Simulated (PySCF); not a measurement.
# GeCl₄: a look at the electrons, part 4 of 4

For GeCl₄, the scripts below see where an electron leaves and enters, compute its lowest excited states, localise its valence orbitals, analyse its density (charges, bond critical points, surface potential) and pull one bond apart with RHF, UHF and CASSCF.

PySCF 2.14.0; Gaussian basis, gas phase.

## Step 10: Stretching a bond (def2-svp)

Input file input.py:

```python
import numpy as np
from pyscf import gto, scf, mcscf

mol = gto.M(atom='''
Cl     1.22826     0.67457     1.60045
Ge    -0.00022     0.00027     0.00032
Cl     1.22873    -0.67433    -1.60059
Cl    -1.22801    -1.60119     0.67410
Cl    -1.22857     1.60045    -0.67456
''', basis='def2-svp', charge=0, spin=0, verbose=4)
# stretch the bond between atoms 2 and 4, from long to short, fragments rigid
a, b, move = 1, 3, [3]
xyz = mol.atom_coords(unit='Angstrom')
u = xyz[b] - xyz[a]
r0 = np.linalg.norm(u)
rows, last, dm_u = [], None, None
for r in [6.22, 4.88, 4.0, 3.44, 3.0, 2.66, 2.44, 2.22, 2.04]:
    new = xyz.copy()
    new[move] += u / r0 * (r - r0)
    m = mol.set_geom_(new, unit='Angstrom', inplace=False)
    rhf = scf.RHF(m).density_fit(auxbasis='def2-universal-jkfit').run()
    uhf = scf.UHF(m).density_fit(auxbasis='def2-universal-jkfit').newton()
    if dm_u is None:
        c = rhf.mo_coeff
        h = m.nelectron // 2 - 1
        ca, cb = c.copy(), c.copy()
        ca[:, h], cb[:, h] = (c[:, h] + c[:, h + 1]) / 2**.5, (c[:, h] - c[:, h + 1]) / 2**.5
        dm_u = np.array([x[:, :h + 1] @ x[:, :h + 1].T for x in (ca, cb)])
    uhf.kernel(dm0=dm_u)
    for _ in range(3):
        c, _, stable, _ = uhf.stability(return_status=True)
        if stable:
            break
        uhf.kernel(c, uhf.mo_occ)
    dm_u = uhf.make_rdm1()
    mc = mcscf.CASSCF(rhf, 2, 2)
    mc.natorb = True
    mc.fix_spin_(ss=0)
    guess = mcscf.addons.make_natural_orbitals(uhf)[1] if last is None else mcscf.project_init_guess(mc, last.mo_coeff, last.mol)
    mc.kernel(guess)
    last = mc
    act = slice(mc.ncore, mc.ncore + mc.ncas)
    print('r %.3f  RHF %.6f  UHF %.6f  <S^2> %.3f  CASSCF %.6f  occupations' % (r, rhf.e_tot, uhf.e_tot, uhf.spin_square()[0], mc.e_tot), mc.mo_occ[act].round(4))
    rows.append((new, rhf.e_tot, uhf.e_tot, uhf.spin_square()[0], mc.e_tot, mc.mo_occ[act], mc.mo_coeff[:, act], dm_u[0] - dm_u[1], rhf.converged and uhf.converged and mc.converged))
    np.savez('result.npz', **{k: [row[i] for row in rows] for i, k in enumerate('xyz rhf uhf s2 cas occ c spin ok'.split())})
```

Started as:

```
OMP_NUM_THREADS=1 python input.py
```

The program printed:

```text
[ENV] PYSCF_TMPDIR <dir>
[ENV] PYSCF_MAX_MEMORY 1650
[INPUT] verbose = 4
[INPUT] num. atoms = 5
[INPUT] num. electrons = 100
[INPUT] charge = 0
[INPUT] spin (= nelec alpha-beta = 2S) = 0
[INPUT] symmetry False subgroup None
[INPUT] Mole.unit = angstrom
[INPUT] Symbol           X                Y                Z      unit          X                Y                Z       unit  Magmom
[INPUT]  1 Cl     1.228260000000   0.674570000000   1.600450000000 AA    2.321075009758   1.274752551848   3.024412176060 Bohr   0.0
[INPUT]  2 Ge    -0.000220000000   0.000270000000   0.000320000000 AA   -0.000415739747   0.000510226054   0.000604712360 Bohr   0.0
[INPUT]  3 Cl     1.228730000000  -0.674330000000  -1.600590000000 AA    2.321963181037  -1.274299017578  -3.024676737718 Bohr   0.0
[INPUT]  4 Cl    -1.228010000000  -1.601190000000   0.674100000000 AA   -2.320602578227  -3.025810573392   1.273864380569 Bohr   0.0
[INPUT]  5 Cl    -1.228570000000   1.600450000000  -0.674560000000 AA   -2.321660824857   3.024412176060  -1.274733654587 Bohr   0.0

nuclear repulsion = 805.389842354805
number of shells = 44
number of NR pGTOs = 218
number of NR cGTOs = 104
basis = def2-svp
ecp = {}
New geometry
   1 Cl     1.228260000000   0.674570000000   1.600450000000 AA    2.321075009758   1.274752551848   3.024412176060 Bohr
   2 Ge    -0.000220000000   0.000270000000   0.000320000000 AA   -0.000415739747   0.000510226054   0.000604712360 Bohr
   3 Cl     1.228730000000  -0.674330000000  -1.600590000000 AA    2.321963181037  -1.274299017578  -3.024676737718 Bohr
   4 Cl    -3.589863778620  -4.681858805177   1.970225427767 AA   -6.783859366088  -8.847430895668   3.723186462134 Bohr
   5 Cl    -1.228570000000   1.600450000000  -0.674560000000 AA   -2.321660824857   3.024412176060  -1.274733654587 Bohr

******** <class 'pyscf.df.df_jk.DFRHF'> ********
method = DFRHF
initial guess = minao
damping factor = 0
level_shift factor = 0
DIIS = <class 'pyscf.scf.diis.CDIIS'>
diis_start_cycle = 1
diis_space = 8
diis_damp = 0
SCF conv_tol = 1e-09
SCF conv_tol_grad = None
SCF max_cycles = 50
direct_scf = False
Set gradient conv threshold to 3.16228e-05
Initial guess from minao.
******** <class 'pyscf.df.df.DF'> ********
auxbasis = def2-universal-jkfit
init E= -3911.97451364837
  HOMO = -0.435845527655982  LUMO = -0.170920377606317  gap/eV = 7.20898
cycle= 1 E= -3912.21972445193  delta_E= -0.245  |g|= 0.731  |ddm|= 2.46

WARN: HOMO -0.131713359326634 == LUMO -0.1317132920524

cycle= 2 E= -3911.82245400471  delta_E= 0.397  |g|= 1.14  |ddm|= 3.18
  HOMO = -0.281205072669303  LUMO = -0.210706556721737  gap/eV = 1.91836
cycle= 3 E= -3912.36012672071  delta_E= -0.538  |g|= 0.314  |ddm|= 2.94
  HOMO = -0.224467024495636  LUMO = -0.21415483558664  gap/eV = 0.28061
cycle= 4 E= -3912.37765537867  delta_E= -0.0175  |g|= 0.195  |ddm|= 0.219
  HOMO = -0.211780030047086  LUMO = -0.189418035192846  gap/eV = 0.60850
cycle= 5 E= -3912.01617389512  delta_E= 0.361  |g|= 0.742  |ddm|= 2.83
  HOMO = -0.219547860005804  LUMO = -0.2038045456337  gap/eV = 0.42840
cycle= 6 E= -3912.03673014142  delta_E= -0.0206  |g|= 0.696  |ddm|= 0.0956
  HOMO = -0.245475156398997  LUMO = -0.209579045182093  gap/eV = 0.97678
cycle= 7 E= -3912.37370940753  delta_E= -0.337  |g|= 0.231  |ddm|= 2.83
  HOMO = -0.239649269497393  LUMO = -0.209897514497738  gap/eV = 0.80959
cycle= 8 E= -3912.37604156817  delta_E= -0.00233  |g|= 0.214  |ddm|= 0.0315
  HOMO = -0.232964938156373  LUMO = -0.210955238541757  gap/eV = 0.59891
cycle= 9 E= -3912.3790146123  delta_E= -0.00297  |g|= 0.192  |ddm|= 0.0687
  HOMO = -0.23310270253042  LUMO = -0.21088930712113  gap/eV = 0.60446
cycle= 10 E= -3912.37934295121  delta_E= -0.000328  |g|= 0.191  |ddm|= 0.0388
  HOMO = -0.218423230797112  LUMO = -0.201448179978721  gap/eV = 0.46191
cycle= 11 E= -3912.03373012215  delta_E= 0.346  |g|= 0.703  |ddm|= 2.84
  HOMO = -0.220371422333192  LUMO = -0.206438510329687  gap/eV = 0.37913
cycle= 12 E= -3912.29419458865  delta_E= -0.26  |g|= 0.513  |ddm|= 1.59
  HOMO = -0.222227284238505  LUMO = -0.204562828334592  gap/eV = 0.48067
cycle= 13 E= -3912.34652854774  delta_E= -0.0523  |g|= 0.42  |ddm|= 0.285
  HOMO = -0.232645942477097  LUMO = -0.201188052822643  gap/eV = 0.85601
cycle= 14 E= -3912.41631131571  delta_E= -0.0698  |g|= 0.189  |ddm|= 0.58
  HOMO = -0.237708717108287  LUMO = -0.196216123136135  gap/eV = 1.12907
cycle= 15 E= -3912.41029815238  delta_E= 0.00601  |g|= 0.22  |ddm|= 0.0921
  HOMO = -0.240549032174267  LUMO = -0.194786013928179  gap/eV = 1.24528
cycle= 16 E= -3912.41523726099  delta_E= -0.00494  |g|= 0.192  |ddm|= 0.0631
  HOMO = -0.248840521764098  LUMO = -0.193290353134147  gap/eV = 1.51160
cycle= 17 E= -3912.42783112168  delta_E= -0.0126  |g|= 0.0833  |ddm|= 0.242
  HOMO = -0.268807295864994  LUMO = -0.180857618624251  gap/eV = 2.39323
cycle= 18 E= -3912.42983329392  delta_E= -0.002  |g|= 0.0308  |ddm|= 0.126
  HOMO = -0.272088003179013  LUMO = -0.181450654384915  gap/eV = 2.46637
cycle= 19 E= -3912.4301924534  delta_E= -0.000359  |g|= 0.0146  |ddm|= 0.101
  HOMO = -0.271211608610099  LUMO = -0.181412420985565  gap/eV = 2.44356
cycle= 20 E= -3912.4302825303  delta_E= -9.01e-05  |g|= 0.00271  |ddm|= 0.0252
  HOMO = -0.271216907383781  LUMO = -0.181348269792846  gap/eV = 2.44545
cycle= 21 E= -3912.43030127805  delta_E= -1.87e-05  |g|= 0.00212  |ddm|= 0.0199
  HOMO = -0.27112492495674  LUMO = -0.18130718119262  gap/eV = 2.44407
cycle= 22 E= -3912.43030961102  delta_E= -8.33e-06  |g|= 0.00123  |ddm|= 0.00926
  HOMO = -0.271114069760631  LUMO = -0.181311092503179  gap/eV = 2.44366
cycle= 23 E= -3912.43031551239  delta_E= -5.9e-06  |g|= 0.00125  |ddm|= 0.00675
  HOMO = -0.270207003787794  LUMO = -0.180603757887259  gap/eV = 2.43823
cycle= 24 E= -3912.4301367714  delta_E= 0.000179  |g|= 0.00782  |ddm|= 0.159
  HOMO = -0.270780545362621  LUMO = -0.181091043425104  gap/eV = 2.44058
cycle= 25 E= -3912.43032904178  delta_E= -0.000192  |g|= 0.00358  |ddm|= 0.182
  HOMO = -0.269889194499062  LUMO = -0.180145683729458  gap/eV = 2.44205
cycle= 26 E= -3912.43030269171  delta_E= 2.64e-05  |g|= 0.0137  |ddm|= 0.109
  HOMO = -0.270334958554378  LUMO = -0.180604424434629  gap/eV = 2.44169
cycle= 27 E= -3912.43035140682  delta_E= -4.87e-05  |g|= 0.00874  |ddm|= 0.0342
  HOMO = -0.268038948764069  LUMO = -0.178126160965137  gap/eV = 2.44665
cycle= 28 E= -3912.42970959829  delta_E= 0.000642  |g|= 0.0362  |ddm|= 0.209
  HOMO = -0.271472538460551  LUMO = -0.181769052389301  gap/eV = 2.44096
cycle= 29 E= -3912.43021727512  delta_E= -0.000508  |g|= 0.00517  |ddm|= 0.404
  HOMO = -0.271473982881675  LUMO = -0.181601653755438  gap/eV = 2.44555
cycle= 30 E= -3912.43031540522  delta_E= -9.81e-05  |g|= 0.00393  |ddm|= 0.103
  HOMO = -0.255260046353093  LUMO = -0.158128439429687  gap/eV = 2.64309
cycle= 31 E= -3912.39986113611  delta_E= 0.0305  |g|= 0.216  |ddm|= 1.01
  HOMO = -0.264765971152009  LUMO = -0.175401966442959  gap/eV = 2.43172
cycle= 32 E= -3912.42699275194  delta_E= -0.0271  |g|= 0.0667  |ddm|= 0.503
  HOMO = -0.26964238158333  LUMO = -0.18040882685906  gap/eV = 2.42817
cycle= 33 E= -3912.43002536129  delta_E= -0.00303  |g|= 0.0114  |ddm|= 0.311
  HOMO = -0.268001814268493  LUMO = -0.178770837193288  gap/eV = 2.42810
cycle= 34 E= -3912.42956412408  delta_E= 0.000461  |g|= 0.0291  |ddm|= 0.0643
  HOMO = -0.266460940436031  LUMO = -0.177327046488287  gap/eV = 2.42546
cycle= 35 E= -3912.42869332164  delta_E= 0.000871  |g|= 0.0457  |ddm|= 0.0814
  HOMO = -0.264259392677665  LUMO = -0.174792925125888  gap/eV = 2.43451
cycle= 36 E= -3912.42653755561  delta_E= 0.00216  |g|= 0.0725  |ddm|= 0.135
  HOMO = -0.261446100589926  LUMO = -0.170746394159593  gap/eV = 2.46806
cycle= 37 E= -3912.42157219245  delta_E= 0.00497  |g|= 0.113  |ddm|= 0.274
  HOMO = -0.267207089727678  LUMO = -0.178103790856889  gap/eV = 2.42462
cycle= 38 E= -3912.42905071461  delta_E= -0.00748  |g|= 0.0372  |ddm|=  0.3
  HOMO = -0.265093730989471  LUMO = -0.175917343661083  gap/eV = 2.42661
cycle= 39 E= -3912.42739512865  delta_E= 0.00166  |g|= 0.0601  |ddm|= 0.238
  HOMO = -0.269343091516335  LUMO = -0.180143418388607  gap/eV = 2.42725
cycle= 40 E= -3912.43001746903  delta_E= -0.00262  |g|= 0.0153  |ddm|= 0.485
  HOMO = -0.269105785498527  LUMO = -0.179982176981075  gap/eV = 2.42518
cycle= 41 E= -3912.42992866447  delta_E= 8.88e-05  |g|= 0.0172  |ddm|= 0.0572
  HOMO = -0.267737621951518  LUMO = -0.178716740719371  gap/eV = 2.42238
cycle= 42 E= -3912.42939146067  delta_E= 0.000537  |g|= 0.031  |ddm|= 0.123
  HOMO = -0.269552894738035  LUMO = -0.180360136546257  gap/eV = 2.42706
cycle= 43 E= -3912.43009844667  delta_E= -0.000707  |g|= 0.0137  |ddm|= 0.233
  HOMO = -0.265770961212981  LUMO = -0.17670133546356  gap/eV = 2.42371
cycle= 44 E= -3912.42810498633  delta_E= 0.00199  |g|= 0.0533  |ddm|= 0.317
  HOMO = -0.262939785341938  LUMO = -0.173186968014516  gap/eV = 2.44230
cycle= 45 E= -3912.42457419664  delta_E= 0.00353  |g|= 0.0901  |ddm|= 0.204
  HOMO = -0.264347664969703  LUMO = -0.175028372115679  gap/eV = 2.43050
cycle= 46 E= -3912.42657158716  delta_E= -0.002  |g|= 0.0713  |ddm|= 0.0843
  HOMO = -0.264079448019094  LUMO = -0.174714889987831  gap/eV = 2.43173
cycle= 47 E= -3912.42625751639  delta_E= 0.000314  |g|= 0.0745  |ddm|= 0.0213
  HOMO = -0.260328740567027  LUMO = -0.169016986040643  gap/eV = 2.48472
cycle= 48 E= -3912.41908390192  delta_E= 0.00717  |g|= 0.129  |ddm|= 0.227
  HOMO = -0.269751925889649  LUMO = -0.180445156001513  gap/eV = 2.43016
cycle= 49 E= -3912.43002867438  delta_E= -0.0109  |g|= 0.0108  |ddm|= 0.565
  HOMO = -0.270243812658664  LUMO = -0.180862064172726  gap/eV = 2.43220
cycle= 50 E= -3912.43009132704  delta_E= -6.27e-05  |g|= 0.0061  |ddm|= 0.0181
SCF not converged.
...
max_cycle_macro = 50
max_cycle_micro = 4
conv_tol = 1e-07
conv_tol_grad = None
orbital rotation max_stepsize = 0.02
orbital rotation threshold for CI restart = 0.01
augmented hessian ah_max_cycle = 30
augmented hessian ah_conv_tol = 1e-12
augmented hessian ah_linear dependence = 1e-14
augmented hessian ah_level shift = 1e-08
augmented hessian ah_start_tol = 2.5
augmented hessian ah_start_cycle = 3
augmented hessian ah_grad_trust_region = 3
kf_trust_region = 3
kf_interval = 4
ci_response_space = 4
ci_grad_trust_region = 3
with_dep4 0
natorb = True
canonicalization = True
sorting_mo_energy = False
ao2mo_level = 2
internal_rotation = False
******** <class 'pyscf.fci.addons.SpinPenaltyFCISolver'> ********
max. cycles = 50
conv_tol = 1e-08
davidson only = True
linear dependence = 1e-12
level shift = 0.001
max iter space = 12
nroots = 1
pspace_size = 400
spin = None
DFCASCI/DFCASSCF: density fitting for JK matrix and 2e integral transformation
CASCI E = -3912.65440504213  S^2 = 0.0000000
Set conv_tol_grad to 0.000316228
macro iter   1 ( 16 JK    4 micro), CASSCF E = -3912.70694078324  dE = -5.25357411e-02  S^2 = 0.0000000
               |grad[o]|= 1.14  |grad[c]|=0.0446  |ddm|=0.00677  |maxRot[o]|=0.113
macro iter   2 ( 19 JK    4 micro), CASSCF E = -3912.70736533761  dE = -4.24554378e-04  S^2 = 0.0000000
               |grad[o]|=0.0969  |grad[c]|=0.00583  |ddm|=0.00194  |maxRot[o]|= 0.04
macro iter   3 ( 21 JK    4 micro), CASSCF E = -3912.70736784155  dE = -2.50393623e-06  S^2 = 0.0000000
               |grad[o]|=0.00829  |grad[c]|=0.00274  |ddm|=0.00073  |maxRot[o]|=0.00446
macro iter   4 ( 21 JK    4 micro), CASSCF E = -3912.70736757195  dE =  2.69600605e-07  S^2 = 0.0000000
               |grad[o]|=0.00211  |grad[c]|=0.00275  |ddm|=0.000945  |maxRot[o]|=0.000822
macro iter   5 ( 17 JK    4 micro), CASSCF E = -3912.70744010127  dE = -7.25293157e-05  S^2 = 0.0000000
               |grad[o]|=0.002  |grad[c]|=0.0019  |ddm|=0.000771  |maxRot[o]|=0.0689
macro iter   6 ( 11 JK    3 micro), CASSCF E = -3912.70745516461  dE = -1.50633482e-05  S^2 = 0.0000000
               |grad[o]|=0.00114  |grad[c]|=0.000774  |ddm|=0.000444  |maxRot[o]|=0.0377
macro iter   7 (  5 JK    2 micro), CASSCF E = -3912.70745537325  dE = -2.08640358e-07  S^2 = 0.0000000
               |grad[o]|=0.000196  |grad[c]|=1.53e-05  |ddm|=6.81e-05  |maxRot[o]|=0.00375
macro iter   8 (  1 JK    1 micro), CASSCF E = -3912.70745537325  dE =  0.00000000e+00  S^2 = 0.0000000
               |grad[o]|=2.54e-05  |grad[c]|=1.83e-07  |ddm|=    0  |maxRot[o]|=    0
1-step CASSCF converged in   8 macro (111 JK  26 micro) steps
CASSCF canonicalization
Natural occ [1.98570445 0.01429555]
Natural orbital (expansion on meta-Lowdin AOs) in CAS space
               #1        #2
0 Cl 1s         -0.00005   0.00003
0 Cl 2s          0.00014  -0.00014
0 Cl 3s          0.02039  -0.02561
0 Cl 4s          0.00307  -0.01307
0 Cl 2px         0.00007   0.00008
0 Cl 2py         0.00007   0.00003
0 Cl 2pz         0.00000   0.00014
0 Cl 3px        -0.04798   0.09449
0 Cl 3py        -0.04265   0.08109
0 Cl 3pz        -0.02246   0.05133
0 Cl 4px        -0.00706   0.01931
0 Cl 4py        -0.00837   0.02310
0 Cl 4pz         0.00184  -0.00549
0 Cl 3dxy       -0.00174  -0.00606
0 Cl 3dyz        0.00124  -0.00924
0 Cl 3dz^2       0.00301  -0.00056
0 Cl 3dxz        0.00254  -0.01131
0 Cl 3dx2-y2     0.00087  -0.00355
1 Ge 1s          0.00036  -0.00047
1 Ge 2s         -0.00142   0.00162
1 Ge 3s         -0.00086  -0.00009
1 Ge 4s         -0.25723   0.39343
1 Ge 5s          0.04282  -0.12186
1 Ge 2px         0.00006  -0.00040
1 Ge 2py         0.00008  -0.00052
1 Ge 2pz        -0.00003   0.00022
1 Ge 3px        -0.00209   0.00163
1 Ge 3py        -0.00272   0.00212
1 Ge 3pz         0.00115  -0.00089
1 Ge 4px         0.15580  -0.21952
1 Ge 4py         0.20313  -0.28616
1 Ge 4pz        -0.08554   0.12056
1 Ge 5px        -0.04797   0.15306
1 Ge 5py        -0.06257   0.19961
1 Ge 5pz         0.02633  -0.08401
1 Ge 3dxy       -0.00822   0.00135
1 Ge 3dyz        0.00452  -0.00074
1 Ge 3dz^2       0.00382  -0.00063
1 Ge 3dxz        0.00346  -0.00056
1 Ge 3dx2-y2     0.00221  -0.00037
1 Ge 4dxy       -0.03589   0.14006
1 Ge 4dyz        0.01970  -0.07690
1 Ge 4dz^2       0.01666  -0.06503
1 Ge 4dxz        0.01511  -0.05898
1 Ge 4dx2-y2     0.00963  -0.03760
1 Ge 5dxy       -0.01709   0.06539
1 Ge 5dyz        0.00939  -0.03592
1 Ge 5dz^2       0.00793  -0.03035
1 Ge 5dxz        0.00720  -0.02753
1 Ge 5dx2-y2     0.00458  -0.01753
2 Cl 1s         -0.00005   0.00003
2 Cl 2s          0.00014  -0.00014
2 Cl 3s          0.02038  -0.02559
2 Cl 4s          0.00308  -0.01308
2 Cl 2px         0.00007   0.00008
2 Cl 2py         0.00005  -0.00008
2 Cl 2pz        -0.00005  -0.00012
2 Cl 3px        -0.04797   0.09442
2 Cl 3py        -0.01367   0.01980
2 Cl 3pz         0.04621  -0.09385
2 Cl 4px        -0.00706   0.01932
2 Cl 4py        -0.00716   0.02005
2 Cl 4pz         0.00471  -0.01270
2 Cl 3dxy       -0.00303   0.00386
2 Cl 3dyz        0.00306  -0.00248
2 Cl 3dz^2       0.00139  -0.00655
2 Cl 3dxz       -0.00053   0.01223
2 Cl 3dx2-y2    -0.00007  -0.00700
3 Cl 1s          0.00005   0.00002
3 Cl 2s          0.01339  -0.00075
3 Cl 3s          0.31059  -0.20029
3 Cl 4s          0.02414  -0.23096
3 Cl 2px        -0.00042  -0.00061
3 Cl 2py        -0.00055  -0.00079
3 Cl 2pz         0.00023   0.00033
3 Cl 3px        -0.49365  -0.24767
3 Cl 3py        -0.64407  -0.32311
3 Cl 3pz         0.27080   0.13588
3 Cl 4px         0.01106   0.08851
3 Cl 4py         0.01443   0.11549
3 Cl 4pz        -0.00607  -0.04855
3 Cl 3dxy       -0.04923   0.34608
3 Cl 3dyz        0.02701  -0.18985
3 Cl 3dz^2       0.02288  -0.16083
3 Cl 3dxz        0.02071  -0.14552
3 Cl 3dx2-y2     0.01325  -0.09313
4 Cl 1s         -0.00005   0.00003
4 Cl 2s          0.00014  -0.00014
4 Cl 3s          0.02039  -0.02562
4 Cl 4s          0.00308  -0.01309
4 Cl 2px         0.00003  -0.00011
4 Cl 2py         0.00009   0.00010
4 Cl 2pz        -0.00004  -0.00004
4 Cl 3px         0.00475  -0.01703
4 Cl 3py        -0.06252   0.12311
4 Cl 3pz         0.02635  -0.05191
4 Cl 4px        -0.00486   0.01379
4 Cl 4py        -0.00920   0.02518
4 Cl 4pz         0.00387  -0.01061
4 Cl 3dxy       -0.00392   0.01068
4 Cl 3dyz        0.00047   0.00707
4 Cl 3dz^2      -0.00036   0.00318
4 Cl 3dxz        0.00165  -0.00450
4 Cl 3dx2-y2     0.00154   0.00828
<CAS-nat-orb|mo-hf>  50     39      -0.52811729
<CAS-nat-orb|mo-hf>  50     40      -0.72550583
<CAS-nat-orb|mo-hf>  50     45      -0.43277892
<CAS-nat-orb|mo-hf>  51     51       0.52111132
<CAS-nat-orb|mo-hf>  51     54      -0.41672655
<CAS-nat-orb|mo-hf>  51     56       0.53214167
CASSCF energy = -3912.70745537325
CASCI E = -3912.70745537325  E(CI) = -1.73062646727703  S^2 = 0.0000000
r 2.040  RHF -3912.697990  UHF -3912.697990  <S^2> -0.000  CASSCF -3912.707455  occupations [1.9857 0.0143]
```

Wall time 7 min (1 thread of Intel Xeon Platinum 8488C (Sapphire Rapids), shared host); peak memory 0.35 GiB.

## Step 11: Analysis of result.npz

Energies in eV, each from its own lowest point:

```tsv
Ge2–Cl4 (Å)	RHF	UHF	CASSCF	⟨S²⟩ (UHF)	unpaired electrons (CASSCF)
4.88	6.50	2.83	3.32	1.01	2.00
4.00	5.26	2.83	3.32	1.01	2.00
3.44	3.96	2.71	2.85	0.90	0.76
3.00	2.60	2.33	2.06	0.56	0.17
2.66	1.37	1.37	1.11	0.00	0.04
2.44	0.58	0.58	0.46	0.00	0.01
2.22	0.00	0.00	0.00	0.00	0.00
2.04	0.00	0.00	0.06	0.00	0.00
```

## Step 12: Results

This closing draws on all 4 parts.

| quantity | value |
| --- | --- |
| vertical electron affinity (B3LYP/def2-svp) | 0.14 eV |
| lowest singlet excitation (PBE0/aug-cc-pvdz) | 5.70 eV |
| localised occupied orbitals above −45 eV (B3LYP/def2-tzvp) | 21 |
| dipole moment (TPSS/aug-cc-pvdz) | 0.01 D |
| HOMO, LUMO (TPSS/aug-cc-pvdz) | -8.36, -3.41 eV |

What this shows: At TPSS/aug-cc-pvdz: The highest Hirshfeld charge is on Ge2 (+0.40 e), the lowest on Cl1, Cl3, Cl4 and Cl5 (−0.10 e). All values hold at the given geometry, in the gas phase.
